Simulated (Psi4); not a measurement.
# SOF2 (SMILES O=S(F)F): levels of theory compared

We compute a comparison of 4 runs (wB97X/6-31G, B3LYP/6-31G*, MP2/6-31+G**) of SOF2. 

The results are computed with Psi4 1.11.

**What is known from experiment.**

Rotational spectroscopy of the gas gives, in the A-reduction, $A = 8614.8$ MHz, $B = 8356.95$ MHz and $C = 4952.94$ MHz, as compiled in a reference work [4]. These constants include vibrational averaging, which usually leaves them a few tenths of a percent below those of the static equilibrium structure. That difference far exceeds the last digits quoted, so a calculation without vibrational corrections should not be judged by them.

The molecule is pyramidal, with sulfur at the apex. Compiled bond lengths are $141.2$ pm for S–O [1] and $1.585 \pm 0.005$ Å for S–F [2]. The F–S–O angle is $106.8^\circ$ [1] and the F–S–F angle $92.8 \pm 1^\circ$ [2]. A rigid molecule built from these four values, with the most abundant isotopes, reproduces the three rotational constants to roughly $0.1\,\%$. This shows that the figures are mutually consistent, but not that they are independent.

The total dipole moment is $1.63$ D, also a compiled value [3]. By symmetry it lies in the mirror plane that contains the S–O bond.

The F 1s binding energy depends most on an outside calibration. Gas-phase photoelectron spectroscopy with Mg K$\alpha$ radiation puts it at $693.6$ eV, on a scale where F 1s of CHF$_3$ lies at $694.4$ eV [5]. Any revision of that reference moves the value equally. A Hartree–Fock orbital energy omits the relaxation around the core hole and so overestimates the binding energy.

Sources

[1] a printed reference work, on bond angles and electron pair repulsion in molecules
[2] a printed reference work, on bond lengths and angles of inorganic molecules
[3] a printed reference work, on dielectric and dipole properties of inorganic substances
[4] a printed reference work, on rotational and centrifugal distortion constants of asymmetric rotors
[5] a printed reference work, on fluorine core-level binding energies from photoelectron spectroscopy

The runs below aren't set against these values.

### 1 The system as given

The species is SOF2 (4 atoms), meant as a singlet with charge 0. As SMILES, `O=S(F)F`. The shape is that of a PBE0-D4/def2-TZVP optimisation.

Bond lengths: O1–S2 1.419 Å, S2–F3 1.588 Å, S2–F4 1.588 Å. Angles: O1–S2–F3 106.5°, O1–S2–F4 106.4°, F3–S2–F4 93.0°.

### 2 Energy and gradient at wB97X/6-31G (run 1)

The input, job.py:

```python
import psi4

psi4.set_memory('1600 MB')
psi4.set_num_threads(1)
psi4.set_output_file('psi4.out', False)

m = psi4.geometry("""
0 1
O      0.932400     0.066600    -1.017800
S     -0.151300    -0.426200    -0.245700
F     -1.124400     0.804200     0.000400
F      0.343300    -0.444600     1.263100
symmetry c1
""")

options = {'basis': '6-31G', 'reference': 'rks', 'puream': True, 'e_convergence': 1e-09, 'd_convergence': 1e-08, 'scf_type': 'pk', 'dft_radial_points': 99, 'dft_spherical_points': 590}
psi4.set_options(options)

e, wfn = psi4.gradient('wb97x', molecule=m, return_wfn=True)
psi4.oeprop(wfn, 'WIBERG_LOWDIN_INDICES', 'QUADRUPOLE', 'LOWDIN_CHARGES')
print('gradient / Eh bohr^-1')
print(e.np.round(6))
print(f'energy = {wfn.energy():.10f} Eh')
```

Command:

```bash
$ python job.py
```

psi4.out:

```text
[...]
  Running in c1 symmetry.
[...]
  Nuclear repulsion =  193.929517133174812
[...]
  Multiplicity = 1
[...]
  Nalpha       = 21
  Nbeta        = 21
[...]
    Number of basis functions: 40
[...]
   @RKS iter   1:  -672.48810112717410    3.63663e-01   1.76087e-02 DIIS/ADIIS
[...]
   @RKS iter  12:  -672.72209963515672   -9.09495e-13   4.27370e-09 DIIS
[...]
    Orbital Energies [Eh]
    ---------------------
    Doubly Occupied:
       1A    -89.136492     2A    -24.812221     3A    -24.812170
       4A    -19.280788     5A     -8.322796     6A     -6.283662
       7A     -6.282453     8A     -6.272377     9A     -1.466952
      10A     -1.381939    11A     -1.293313    12A     -0.868023
      13A     -0.721434    14A     -0.698002    15A     -0.652211
      16A     -0.591372    17A     -0.583543    18A     -0.561680
      19A     -0.528313    20A     -0.495392    21A     -0.445845
[...]
  @RKS Final Energy:  -672.72209963515672
   => Energetics <=
    Nuclear Repulsion Energy =            193.9295171331748122
    One-Electron Energy =               -1314.4829758170758396
    Two-Electron Energy =                 488.9497053140956382
    DFT Exchange-Correlation Energy =     -41.1183462653514624
    Empirical Dispersion Energy =           0.0000000000000000
    VV10 Nonlocal Energy =                  0.0000000000000000
    Total Energy =                       -672.7220996351568374
[...]
  -Total Gradient:
     Atom            X                  Y                   Z
    ------   -----------------  -----------------  -----------------
       1       -0.147222558011    -0.067644361797     0.104215878585
       2        0.113979908872     0.155644548676     0.021428291664
       3        0.069029489669    -0.088401743633    -0.017908005743
       4       -0.035529767919     0.000578972095    -0.107857805708
[...]
 Multipole Moments:
 ------------------------------------------------------------------------------------
     Multipole            Electronic (a.u.)      Nuclear  (a.u.)        Total (a.u.)
 ------------------------------------------------------------------------------------
 L = 1.  Multiply by 2.5417464519 to convert [e a0] to [Debye]
 Dipole X            :         -1.1896091            0.6345250           -0.5550841
 Dipole Y            :         -0.2832823           -0.4738255           -0.7571078
 Dipole Z            :          1.1023513           -1.2061231           -0.1037718
 Magnitude           :                                                    0.9445101
 L = 2.  Multiply by 1.3450342976 to convert [e a0^2] to [Debye ang]
 Quadrupole XX       :        -92.7060157           70.2380296          -22.4679861
 Quadrupole XY       :         29.5871075          -29.0326166            0.5544910
[...]
```

The script printed:

```text
gradient / Eh bohr^-1
[[-0.147223 -0.067644  0.104216]
 [ 0.11398   0.155645  0.021428]
 [ 0.069029 -0.088402 -0.017908]
 [-0.03553   0.000579 -0.107858]]
energy = -672.7220996352 Eh
```

Wall time 8.7 s (1 thread of Intel Xeon Platinum 8488C (Sapphire Rapids), shared host); peak memory 0.44 GiB.

### 3 The energy at B3LYP/6-31G(d) (spherical functions) (run 2)

The input, job.py:

```python
import psi4

psi4.set_memory('1600 MB')
psi4.set_num_threads(1)
psi4.core.set_output_file('psi4.out', False)

m = psi4.geometry("""
0 1
O      1.76198064     0.12585576    -1.92336325
S     -0.28591556    -0.80540127    -0.46430571
F     -2.12480805     1.51971775     0.00075589
F      0.64874298    -0.84017224     2.38691307
units bohr
symmetry c1
""")

psi4.set_options({
    'basis': '6-31G*',
    'puream': True,
    'e_convergence': 1e-09,
    'd_convergence': 1e-08,
    'scf_type': 'pk',
    'dft_radial_points': 99,
    'dft_spherical_points': 590,
})

E, wfn = psi4.energy("b3lyp", return_wfn=True)
psi4.oeprop(wfn, "MAYER_INDICES", "WIBERG_LOWDIN_INDICES", "MULLIKEN_CHARGES", title="B3LYP")
print(f'total energy {E:.8f} hartree = {E * 27.211386:.5f} eV')
for k, v in sorted(psi4.core.scalar_variables().items()):
    print(f'{k:45s} {v:18.10f}')
```

Command:

```bash
$ python job.py
```

psi4.out:

```text
[...]
  Running in c1 symmetry.
[...]
  Nuclear repulsion =  193.929517276310037
[...]
  Multiplicity = 1
[...]
  Nalpha       = 21
  Nbeta        = 21
[...]
    Number of basis functions: 60
[...]
   @RKS iter   1:  -672.82336944816723    2.32239e-01   1.26336e-02 ADIIS/DIIS
[...]
   @RKS iter  12:  -673.03518954483695   -5.68434e-13   3.89278e-09 DIIS
[...]
    Orbital Energies [Eh]
    ---------------------
    Doubly Occupied:
       1A    -89.118588     2A    -24.740930     3A    -24.740887
       4A    -19.188394     5A     -8.162007     6A     -6.127031
       7A     -6.126292     8A     -6.117788     9A     -1.292859
      10A     -1.231905    11A     -1.103914    12A     -0.722563
      13A     -0.591026    14A     -0.555736    15A     -0.525567
      16A     -0.477263    17A     -0.466359    18A     -0.443318
      19A     -0.405737    20A     -0.378187    21A     -0.331376
[...]
  @RKS Final Energy:  -673.03518954483695
   => Energetics <=
    Nuclear Repulsion Energy =            193.9295172763100368
    One-Electron Energy =               -1316.3550654590503655
    Two-Electron Energy =                 494.0236420808125786
    DFT Exchange-Correlation Energy =     -44.6332834429092316
    Empirical Dispersion Energy =           0.0000000000000000
    VV10 Nonlocal Energy =                  0.0000000000000000
    Total Energy =                       -673.0351895448370669
[...]
 Multipole Moments:
 ------------------------------------------------------------------------------------
     Multipole            Electronic (a.u.)      Nuclear  (a.u.)        Total (a.u.)
 ------------------------------------------------------------------------------------
 L = 1.  Multiply by 2.5417464519 to convert [e a0] to [Debye]
 Dipole X            :         -1.0948258            0.6345250           -0.4603008
 Dipole Y            :         -0.0238698           -0.4738255           -0.4976953
 Dipole Z            :          1.2487409           -1.2061231            0.0426179
 Magnitude           :                                                    0.6792597
[...]
  Mulliken Charges: (a.u.)
   Center  Symbol    Alpha    Beta     Spin     Total
       1     O     4.22458  4.22458  0.00000 -0.44916
       2     S     7.44438  7.44438  0.00000  1.11123
       3     F     4.66552  4.66552  0.00000 -0.33103
       4     F     4.66552  4.66552  0.00000 -0.33105
   Total alpha = 21.00000, Total beta = 21.00000, Total charge = -0.00000
  Mayer Bond Indices:
[...]
```

On the terminal:

```text
total energy -673.03518954 hartree = -18314.22033 eV
CURRENT ENERGY                                   -673.0351895448
CURRENT REFERENCE ENERGY                         -673.0351895448
DD SOLVATION ENERGY                                 0.0000000000
DFT FUNCTIONAL TOTAL ENERGY                      -673.0351895448
DFT TOTAL ENERGY                                 -673.0351895448
DFT VV10 ENERGY                                     0.0000000000
DFT XC ENERGY                                     -44.6332834429
GRID ELECTRONS ALPHA                               20.9999991537
GRID ELECTRONS BETA                                20.9999991537
GRID ELECTRONS TOTAL                               41.9999983074
NUCLEAR REPULSION ENERGY                          193.9295172763
ONE-ELECTRON ENERGY                             -1316.3550654591
PCM POLARIZATION ENERGY                             0.0000000000
PE ENERGY                                           0.0000000000
SCF ITERATION ENERGY                             -673.0351895448
SCF ITERATIONS                                     12.0000000000
SCF TOTAL ENERGY                                 -673.0351895448
TWO-ELECTRON ENERGY                               494.0236420808
XC GRID RADIAL POINTS                              99.0000000000
XC GRID SPHERICAL POINTS                          590.0000000000
XC GRID TOTAL POINTS                           223049.0000000000
```

Run time: 8.4 s. Hardware: 1 thread of Intel Xeon Platinum 8488C (Sapphire Rapids), shared host; peak memory 0.58 GiB.

Run 3 isn't shown in full; the table further down has it.

### 4 The energy at MP2/6-31+G(d,p) (density fitting for correlation, Cartesian functions, ddPCM acetonitrile) (run 4)

The input, f2os.xyz:

```xyz
4
F2OS
O      0.932400     0.066600    -1.017800
S     -0.151300    -0.426200    -0.245700
F     -1.124400     0.804200     0.000400
F      0.343300    -0.444600     1.263100
```

The input, run.py:

```python
import numpy as np
from ase.calculators.psi4 import Psi4
from ase.io import read

a = read('f2os.xyz')
calc = Psi4(atoms=a, method='mp2', basis='6-31+G**', memory='1600MB', num_threads=1, charge=0, multiplicity=1, label='psi4-calc', reference='rhf')
calc.psi4.set_options({'scf_type': 'pk', 'mp2_type': 'df', 'ddx': True, 'ddx_model': 'pcm', 'ddx_solvent': 'acetonitrile', 'ddx_radii_set': 'bondi'})
a.calc = calc

print(f'energy: {a.get_potential_energy():.6f} eV')
```

Command:

```bash
$ python run.py
```

psi4-calc.dat:

```text
[...]
  Running in c1 symmetry.
[...]
  Nuclear repulsion =  193.929517133174812
[...]
  Multiplicity = 1
[...]
  Nalpha       = 21
  Nbeta        = 21
[...]
    Number of basis functions: 80
[...]
   @RHF iter   1:  -671.06168536457187   -6.35551e-02   7.44888e-03 DIIS/ADIIS
[...]
   @RHF iter  12:  -671.20399139599465   -1.43245e-11   4.59952e-09 DIIS
[...]
    Orbital Energies [Eh]
    ---------------------
    Doubly Occupied:
       1A    -92.256672     2A    -26.380120     3A    -26.380098
       4A    -20.626364     5A     -9.231157     6A     -6.913347
       7A     -6.913113     8A     -6.909070     9A     -1.716488
      10A     -1.656614    11A     -1.466308    12A     -0.986731
      13A     -0.821538    14A     -0.794550    15A     -0.772487
      16A     -0.720843    17A     -0.710442    18A     -0.685552
      19A     -0.609949    20A     -0.565192    21A     -0.496810
[...]
  @RHF Final Energy:  -671.20399139599465
   => Energetics <=
    Nuclear Repulsion Energy =            193.9295171331748122
    One-Electron Energy =               -1314.7843629426456573
    Two-Electron Energy =                 449.6595947843431986
    DD Solvation Energy =                 -0.0087403708670424
    Total Energy =                       -671.2039913959946489
[...]
 Multipole Moments:
 ------------------------------------------------------------------------------------
     Multipole            Electronic (a.u.)      Nuclear  (a.u.)        Total (a.u.)
 ------------------------------------------------------------------------------------
 L = 1.  Multiply by 2.5417464519 to convert [e a0] to [Debye]
 Dipole X            :         -1.3480729            0.6345250           -0.7135479
 Dipole Y            :         -0.3499361           -0.4738255           -0.8237617
 Dipole Z            :          1.2204231           -1.2061231            0.0143000
 Magnitude           :                                                    1.0899259
[...]
```

On the terminal:

```text
energy: -18283.580523 eV
```

Wall time 7.2 s (1 thread of Intel Xeon Platinum 8488C (Sapphire Rapids), shared host); peak memory 0.29 GiB.

### 5 All runs side by side

```
run                                                                                          level      task  Cartesian functions  energy (Eh)  HOMO energy (eV)  LUMO energy (eV)  HOMO–LUMO gap (eV)  wall time
  1                                                                                    wB97X/6-31G  gradient                   no  -672.722100            -12.13              0.72               12.85      8.7 s
  2                                                             B3LYP/6-31G* (spherical functions)    energy                   no  -673.035190             -9.02             -0.94                8.08      8.4 s
  3  MP2/6-31+G** (DKH3, density fitting for correlation, Cartesian functions, ddPCM acetonitrile)    energy                  yes  -673.057498            -13.53              1.16               14.68      7.5 s
  4        MP2/6-31+G** (density fitting for correlation, Cartesian functions, ddPCM acetonitrile)    energy                  yes  -671.909197            -13.52              1.15               14.67      7.2 s
```

### 6 Results

```
                                    quantity          value
                         run 4: total energy  -671.90920 Eh
  run 4: HOMO energy (Hartree–Fock orbitals)      -13.52 eV
  run 4: LUMO energy (Hartree–Fock orbitals)        1.15 eV
run 4: HOMO–LUMO gap (Hartree–Fock orbitals)       14.67 eV
                   run 4: correlation energy     -705.2 mEh
           run 4: solvent term in the energy   -22.9 kJ/mol
```

In words: Totals of different functionals can't be ranked against each other. Some runs of one species differ in core potentials or relativity; totals across that change don't compare. All runs together took 32 s, the longest 8.7 s.
